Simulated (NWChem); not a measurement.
# C2H6Hg (dimethylmercury): levels of theory compared

Aim: a comparison of 6 runs (HF/def2-SVP, B3LYP/def2-SVP, M06-2X/def2-SVP, PBE0/def2-SVP, SVWN5/def2-SVP, CCSD(T)/def2-SVP) of C2H6Hg (dimethylmercury). 

Program for the calculation: NWChem 7.3.0.

2 further runs of the same task are left out: 2 set aside as unsound or not needed. Runs told in other sessions of the task aren't counted.

**What is known from experiment.**

Dimethylmercury, $\mathrm{Hg(CH_3)_2}$: measured structure and vibrations of the free molecule

Dimethylmercury in the gas phase has a linear C–Hg–C skeleton, with a single covalent bond from mercury to each methyl carbon. Reference works give the length of this bond as $2.083$ Å [1] and as $r_0 = 2.094 \pm 0.005$ Å, the latter from pure rotational Raman spectra, deuterated species included, in work of 1960 [2]. The two differ by $0.011$ Å; the second is an effective length for the ground vibrational state, not an equilibrium length. The compiled rotational constant $B_0$, for end-over-end rotation, is $0.1162\ \mathrm{cm^{-1}}$ [3].

The vibrational frequencies, also compiled, come from infrared and Raman spectroscopy [3]. The two Hg–C bonds stretch in phase at $515\ \mathrm{cm^{-1}}$ ($\nu_3$) and out of phase at $550\ \mathrm{cm^{-1}}$ ($\nu_7$, $a_2''$) [3]. This gap of about 7% is close to what the masses alone would give for two nearly independent bonds sharing a heavy central atom.

Within the methyl groups, the symmetric deformations lie at $1182$ ($\nu_2$) and $1205\ \mathrm{cm^{-1}}$ ($\nu_6$), and a degenerate deformation at $1475\ \mathrm{cm^{-1}}$ ($\nu_9$, $e'$) [3]. The C–H stretches are at $2910$ ($\nu_1$), $2924$ ($\nu_5$) and $2980\ \mathrm{cm^{-1}}$ ($\nu_8$, $e'$) [3]. Anharmonicity places these stretches roughly 4% below their harmonic counterparts, far more than the spacing between $\nu_1$ and $\nu_5$.

The symmetry labels are those of an eclipsed $D_{3h}$ frame and do not by themselves establish the methyl conformation. As compiled data, these values suit checks of assignment and overall size, not fine tests of a method.

Sources

[1] a printed reference work, on bond lengths and angles of gas-phase molecules
[2] a printed reference work, on gas-phase molecular structures of small organic molecules
[3] a printed reference work, on molecular constants of polyatomic molecules in electronic states

The runs below aren't set against these values.

**1. The system as given**

C2H6Hg has 9 atoms, charge 0, and is taken as a singlet. As SMILES, `[CH3][Hg][CH3]`. The C1–H6 distance was set to 1.638 Å, away from the relaxed value. At this shape a bond of the SMILES string is far longer than usual.

Bond lengths: C1–Hg2 2.095 Å, Hg2–C3 2.095 Å, C1–H4 1.092 Å, C1–H5 1.092 Å, C3–H7 1.092 Å, C3–H8 1.092 Å, C3–H9 1.092 Å. Angles: C1–Hg2–C3 180.0°, Hg2–C1–H4 110.5°, Hg2–C1–H5 110.5°, Hg2–C3–H7 110.5°, Hg2–C3–H8 110.5°, Hg2–C3–H9 110.5°, H4–C1–H5 108.4°, H7–C3–H8 108.4°, H7–C3–H9 108.4°, H8–C3–H9 108.4°. A long bond or contact: C1–H6 1.638 Å.

**2. The energy at HF/def2-SVP (core potential) (run 1)**

Input file job.nw:

```
start job
title "C2H6Hg"
memory stack 880 mb heap 220 mb global 1100 mb
geometry noautosym nocenter noautoz
  C     -0.898260     0.990159    -1.448679
  Hg     0.147580    -0.424251    -0.310229
  C      1.193410    -1.838681     0.828231
  H     -1.799470     0.546569    -1.876809
  H     -0.275410     1.360769    -2.265339
  H     -1.340990     2.263000    -0.517950
  H      0.740010    -2.826351     0.722561
  H      2.233360    -1.900321     0.501221
  H      1.180340    -1.564981     1.885181
end
basis spherical bse
  * library def2-SVP
end
ecp bse
  Hg library def2-SVP
end
scf
  thresh 1e-08
  maxiter 80
  noprint "final vectors analysis"
end
task scf
```

On the command line:

```bash
$ nwchem job.nw > job.out
```

The program printed:

```text
[...]
  functions       =    90
[...]
  wavefunction    = RHF
[...]
         Total SCF energy =   -231.566080777729
      One-electron energy =   -596.622827277966
      Two-electron energy =    253.648885090369
 Nuclear repulsion energy =    111.407861409869
        Time for solution =      9.4s
[...]
```

Wall time 10 s (1 thread of Intel Xeon 6975P-C (Granite Rapids), shared host); peak memory 0.1 GiB.

**3. A single-point energy at B3LYP/def2-SVP (core potential) (run 2)**

Input file run.xyz:

```xyz
9

C     -0.898260     0.990159    -1.448679
Hg     0.147580    -0.424251    -0.310229
C      1.193410    -1.838681     0.828231
H     -1.799470     0.546569    -1.876809
H     -0.275410     1.360769    -2.265339
H     -1.340990     2.263000    -0.517950
H      0.740010    -2.826351     0.722561
H      2.233360    -1.900321     0.501221
H      1.180340    -1.564981     1.885181
```

Input file run.nw:

```
start run
memory stack 880 mb heap 220 mb global 1100 mb
geometry noautosym nocenter noautoz
   load run.xyz
end
basis spherical bse
   C library def2-SVP
   Hg library def2-SVP
   H library def2-SVP
end
ecp bse
   Hg library def2-SVP
end
dft
   xc b3lyp
   mult 1
   grid fine
   convergence energy 1e-08
   iterations 100
   mulliken
   noprint "final vectors analysis"
end
task dft
```

On the command line:

```bash
$ nwchem run.nw > run.out
```

The program printed:

```text
[...]
          Wavefunction type:  closed shell.
          No. of atoms     :     9
          No. of electrons :    38
[...]
          Charge           :     0
          Spin multiplicity:     1
[...]
          AO basis - number of functions:    90
[...]
              XC Information
              --------------
                         B3LYP Method XC Potential
                     Hartree-Fock (Exact) Exchange  0.200
                        Slater Exchange Functional  0.800 local
                    Becke 1988 Exchange Functional  0.720 non-local
              Lee-Yang-Parr Correlation Functional  0.810
                  VWN I RPA Correlation Functional  0.190 local
[...]
 d= 0,ls=0.0,diis     1   -233.1754226668 -3.45D+02  1.19D-02  3.06D-01     1.6
[...]
 d= 0,ls=0.0,diis    10   -233.2093989203 -3.39D-09  3.10D-07  1.53D-09    13.8
         Total DFT energy =     -233.209398920349
      One electron energy =     -596.839793060224
           Coulomb energy =      279.124456009152
    Exchange-Corr. energy =      -26.901923279145
 Nuclear repulsion energy =      111.407861409869
[...]
      Total Density - Mulliken Population Analysis
     ---------------------------------------------
    Atom       Charge   Shell Charges
 -----------   ------   -------------------------------------------------------
    1 C    6     6.34   1.99  0.91  0.38  1.94  1.10  0.02
    2 Hg  20    19.58   0.13 -0.58  1.91  0.57  0.96  0.38  5.67  0.44  0.20  8.73  1.15  0.01
    3 C    6     6.31   1.98  0.89  0.27  2.09  1.05  0.02
    4 H    1     0.94   0.73  0.19  0.02
    5 H    1     0.94   0.73  0.19  0.02
    6 H    1     1.00   0.57  0.42  0.01
    7 H    1     0.96   0.74  0.20  0.02
    8 H    1     0.96   0.74  0.20  0.02
    9 H    1     0.96   0.74  0.20  0.02
[...]
```

Run time: 14 s. Hardware: 1 thread of Intel Xeon 6975P-C (Granite Rapids), shared host; peak memory 0.12 GiB.

Runs 3 to 5 aren't shown in full; the table further down has their settings and results.

**4. The energy at CCSD(T)/def2-SVP (core potential) (run 6)**

Input file mymol.nw:

```
start mymol
title "C2H6Hg energy"
memory 2200 mb

geometry units atomic noautosym nocenter noautoz
 C   -1.69746539   1.87112933  -2.73760655
 Hg   0.27888578  -0.80171820  -0.58624785
 C    2.25521805  -3.47460352   1.56512976
 H   -3.40050547   1.03286572  -3.54665500
 H   -0.52044947   2.57148073  -4.28087029
 H   -2.53410384   4.27645022  -0.97878365
 H    1.39841623  -5.34102932   1.36544240
 H    4.22043874  -3.59108624   0.94717042
 H    2.23051933  -2.95738548   3.56247579
end

basis "ao basis" spherical bse
 * library def2-SVP
end

ecp bse
 Hg library def2-SVP
end

scf
 thresh 1e-08
 maxiter 80
end

ccsd
 freeze core 2
 maxiter 60
end

task ccsd(t) energy
```

On the command line:

```bash
$ nwchem mymol.nw > mymol.out
```

The program printed:

```text
[...]
  functions       =    90
[...]
  wavefunction    = RHF
[...]
         Total SCF energy =   -231.566080763694
      One-electron energy =   -596.622811371411
      Two-electron energy =    253.648877222506
 Nuclear repulsion energy =    111.407853385211
        Time for solution =      9.4s
[...]
 Total MP2 energy:           -232.261496990670821
[...]
             energy      energy      error      ampl     ampl      Block
                                                time     time      time
[...]
 Total CCSD energy:           -232.268605031937085
[...]
 Total CCSD+T(CCSD) energy:           -232.291243872840596
[...]
 Total CCSD(T) energy:                -232.289013875800123
[...]
```

It took 2.4 min on 1 thread of Intel Xeon 6975P-C (Granite Rapids), shared host; peak memory 0.34 GiB.

**5. All runs side by side**

```tsv
run	level	iteration cap	module	energy (Eh)	dipole moment (D) of the reference	wall time
1	HF/def2-SVP (core potential)	80	scf	-231.566081	0.91	10 s
2	B3LYP/def2-SVP (core potential)	100	dft	-233.209399	0.66	14 s
3	M06-2X/def2-SVP (core potential)	100	dft	-232.976435	0.61	15 s
4	PBE0/def2-SVP (core potential)	100	dft	-233.043358	0.60	15 s
5	SVWN5/def2-SVP (core potential)	100	dft	-232.169870	0.44	9.6 s
6	CCSD(T)/def2-SVP (core potential)	80	ccsd(t)	-232.289014	–	2.4 min
```

**6. Results**

| quantity | value |
| --- | --- |
| run 6: total energy | -232.28901 Eh |
| run 6: HOMO energy (Hartree–Fock orbitals) | -9.57 eV |
| run 6: LUMO energy (Hartree–Fock orbitals) | 2.45 eV |
| run 6: HOMO–LUMO gap (Hartree–Fock orbitals) | 12.02 eV |
| run 6: correlation energy (2 core orbitals frozen) | -722.9 mEh |
| run 6: (T) correction | -20.41 mEh |

What this shows: Over runs 1, 2, 3, 4, 5 the dipole moment (its size) runs from 0.44 D (SVWN5/def2-SVP) to 0.91 D (HF/def2-SVP). Over runs 3, 4, 5 the HOMO–LUMO gap runs from 4.92 eV (SVWN5/def2-SVP) to 8.51 eV (M06-2X/def2-SVP). Totals of different functionals can't be ranked against each other. In all runs a closed-shell determinant meets a far-stretched bond; if it breaks into open shells, such a determinant describes it badly, and no broken-symmetry solution was shown. All runs together took 3.5 min, the longest 2.4 min.
